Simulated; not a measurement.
# CHF: vertical and adiabatic energies of changing the electron count from a Python script

Aim: vertical and adiabatic energies of changing the electron count, for CHF, run from a script. SMILES: [CH]F.

Computed with the Python package of the program. Level of theory: PBE+D4/cc-pVDZ.

### Step 1. Starting point

Bond lengths: C1–F2 1.316 Å, C1–H3 1.069 Å. Angles: F2–C1–H3 121.3°.

No structure file is read: the coordinates are typed or built in the script.

### Step 2. The script

Contents of run_adiabatic.py:

```python
'''How CHF relaxes after losing an electron.'''

import itertools

import dft as az
from ase.data import atomic_numbers, covalent_radii
import numpy as np

SETTINGS = {
    'basis_set': 'cc-pVDZ',
    'xc': 'PBE',
    'dispersion': 'd4',
    'net_charge': 1,
}

geometry = (
    az.Crystal.molecule()
    .atom('C', (-0.12813, -0.35919, -0.10637))
    .atom('F', (0.96961, -0.01128, 0.53017))
    .atom('H', (-0.84147, 0.37047, -0.4238))
)

calculation = (
    geometry.calculation()
    .basis(gaussian=SETTINGS['basis_set'])
    .functional(SETTINGS['xc'], dispersion=SETTINGS['dispersion'])
)
symbols = [site.symbol for site in geometry.cartesian_sites]
start = np.array([site.position_ang for site in geometry.cartesian_sites], dtype=float)
summary = calculation.relax(force_tolerance=0.01, max_steps=100).run(threads=1, backend='cpu').report
end = np.array(summary['positions_ang'])

minimum = az.Crystal.molecule()
for symbol, place in zip(symbols, end):
    minimum = minimum.atom(symbol, place.tolist())
ion = (
    minimum.calculation()
    .basis(gaussian=SETTINGS['basis_set'])
    .functional(SETTINGS['xc'], dispersion=SETTINGS['dispersion'])
    .charge(SETTINGS['net_charge'])
    .spin('collinear', total=1)
)
vertical = ion.run(threads=1, backend='cpu').report
settled = ion.relax(force_tolerance=0.01, max_steps=80).run(threads=1, backend='cpu').report
print(f'vertical ionisation energy   {vertical["free_energy_ev"] - summary["free_energy_ev"]:.3f} eV')
print(f'adiabatic, no zero point     {settled["free_energy_ev"] - summary["free_energy_ev"]:.3f} eV')
print(f'relaxation energy of the ion {vertical["free_energy_ev"] - settled["free_energy_ev"]:.3f} eV')
ionised = np.array(settled['positions_ang'])
# pairs closer than 1.2 times the sum of covalent radii, before or after
radius = [covalent_radii[atomic_numbers[s]] for s in symbols]
span = lambda where, i, j: np.linalg.norm(where[i] - where[j])
bonded = [(i, j) for i, j in itertools.combinations(range(len(symbols)), 2) if min(span(end, i, j), span(ionised, i, j)) < 1.2 * (radius[i] + radius[j])]
print('pair        before    after (A)')
for i, j in bonded:
    print(f'{symbols[i]}{i}-{symbols[j]}{j}'.ljust(10), f'{span(end, i, j):8.4f} {span(ionised, i, j):8.4f}')
for first, second in list(itertools.combinations(bonded, 2)):
    shared = set(first) & set(second)
    if shared and symbols[(j := shared.pop())] != 'H':
        i, k = sorted((set(first) | set(second)) - {j})
        u, v = ionised[i] - ionised[j], ionised[k] - ionised[j]
        angle = np.degrees(np.arccos(np.clip(u @ v / np.linalg.norm(u) / np.linalg.norm(v), -1, 1)))
        print(f'final angle {symbols[i]}{i}-{symbols[j]}{j}-{symbols[k]}{k}: {angle:.2f} deg')
```

### Step 3. What the engine is handed

The package turns the script's settings into the engine's input (first run):

```yaml
crystal:
  periodic: [false, false, false]
  atoms:
    - { symbol: C, position_ang: [-0.12813, -0.35919, -0.10637] }
    - { symbol: F, position_ang: [0.96961, -0.01128, 0.53017] }
    - { symbol: H, position_ang: [-0.84147, 0.37047, -0.4238] }
basis:
  gaussian:
    orbitals: cc-pVDZ
hamiltonian:
  xc: pbe
  dispersion: d4
relax:
  f_tol: 0.01
  max_steps: 100
```

### Step 4. Running it

On the command line:

```console
python run_adiabatic.py
```

**Question.** What results will this script give? Wanted: vertical ionisation energy; adiabatic ionisation energy, no zero point.

As calculated:

```
                                  quantity      value
                vertical ionisation energy  10.236 eV
adiabatic ionisation energy, no zero point   9.644 eV
                             runs compared          3
```

In words: The ionisation energy is a difference of two total energies at the neutral geometry; letting the ion relax lowers it by 0.59 eV. Against the measured ionisation energy of CHF, 10.06 eV (a printed reference work, data compilation), the calculated 9.64 eV is off by -4.1 %. In CPU time, run 3 cost about 9.3 times as much as run 2. Run 1: After 5 moves the largest shift is 0.137 Å, of atom 1 (C). Run 3: After 5 moves the largest shift is 0.157 Å, of atom 1 (C). The energies are electronic: no zero-point or thermal terms, and the basis set is short of its limit. The product may relax into another structure. Each relaxation finds its nearest minimum, which needn't be the lowest.

**Sources of the measured values.**

From a printed reference work, data compilation, for the gas of CHF: ionisation energy 10.06 ± 0.05 eV.

Cost: 4 timed runs behind this (inputs of 3 atoms) took 0.45 to 8.3 s of wall time each, on one thread of Arm Neoverse V1. The hosts were shared with other jobs. The program was a development build.
